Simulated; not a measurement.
# Zr, relaxed

The start is Zr, a borrowed structure type, volume estimated. Where does it settle when we relax cell and atoms, and what is it like there?

Method: DFT, r2SCAN, no spin polarisation, plane waves, PAW.

## Step 1: The system as given

It takes space group P6_3/mmc (No. 194, hexagonal). Conventional cell: a = 3.055 Å, b = 3.055 Å, c = 4.834 Å, α = 90.00°, β = 90.00°, γ = 120.00°. Zr (site symmetry -6m2) has 12 Zr at 2.99 to 3.06 Å as nearest neighbours.

As a file:

```
Zr
1.0
     1.52752    2.64575    0.00000
    -1.52752    2.64575    0.00000
     0.00000    0.00000    4.83368
Zr
2
Direct
  0.33333 0.33333 0.25000
  0.66667 0.66667 0.75000
```

The first density is read from a saved solution for the starting cell.

## Step 2: The relaxation

Input file input.yaml:

```yaml
crystal:
  lattice:
    - [1.527525, 2.645748, 0.0]
    - [-1.527525, 2.645748, 0.0]
    - [0.0, 0.0, 4.833684]
  atoms:
    - { symbol: Zr, position: [0.33333, 0.33334, 0.25] }
    - { symbol: Zr, position: [0.66666, 0.66667, 0.75] }
  symmetry: { tolerance: 0.0003 }
kpoints:
  mp_grid: { grid: [13, 13, 7], shift: [0, 0, 0] }
magnetization:
  spin_polarized: false
scf:
  occupations: { method: fermi_dirac }
  lower_state_search: "off"
hamiltonian:
  pseudopotentials: { kind: paw }
  xc: r2scan
basis:
  ecutwfc: 500
  fft_grid_basis: typed
relax:
  max_steps: 80
  cell: { p_target: 0.0 }
  f_tol: 0.03
output:
  forces: true
  stress: true
  eigenvalues: true
  bader: true
  populations: true
  elf: true
  write_potential: true
  volumetric_format: npy
  dos:
    e_range: [-12, 8]
    de: 0.05
    projected: { site_lists: { Zr: [Zr] } }
  write_density: true
checkpoint:
  read: saved_state
```

On the command line:

```
> dft run input.yaml --threads 2 --pin off --max-ram 2560MiB --backend cpu --events-out ev --progress --plain --runs-dir out
```

What does the calculation give? Wanted: moves; energy gained; largest move; cell; volume; pressure at the end; character; density maxima off the nuclei.

**Answer**, as computed:

```
                                                 quantity                                                                      value
                                                    moves                                                                          5
                                            energy gained                                                             254.0 meV/atom
                                             largest move                                                                     0.00 Å
                     space group (0.01 Å), before / after                                                        P6_3/mmc / P6_3/mmc
                                                     cell  a = 3.243 Å, b = 3.243 Å, c = 5.162 Å, α = 90.00°, β = 90.00°, γ = 60.00°
                                                   volume                                                    23.51 Å³/atom (+20.4 %)
                                      pressure at the end                                                                   0.00 GPa
                                                character                                                                      metal
density of states, mean within 0.25 eV of the Fermi level                                                        1.5 per eV per cell
                            density maxima off the nuclei                                                                          2
```

What this shows: The volume grew by 20.4 %, and the atoms end where they began within the cell; the energy fell by 254.0 meV per atom. The run held to 24 symmetry operations, so a lower structure without them is not ruled out. Bands cross the Fermi level: a metal; within 0.25 eV of the Fermi level the density of states averages 1.5 per eV per cell, mostly Zr d (89 %).

Measured lattice constant a of Zr: 3.232 Å (298.15 K; a printed reference work, data compilation). This calculation gives 3.243 Å (+0.4 %). The calculation has no thermal expansion or zero-point motion, which count for tenths of a per cent.

**Sources of the measured values.**

From a printed reference work, data compilation, for a bulk crystal of Zr at 298.15 K: lattice constant a 3.232 Å.

The run behind this (2 atoms in its input) took 67 s on 2 threads of Arm Neoverse N1, with a peak memory of 0.5 GiB. The host was shared with other jobs. The program was a development build.
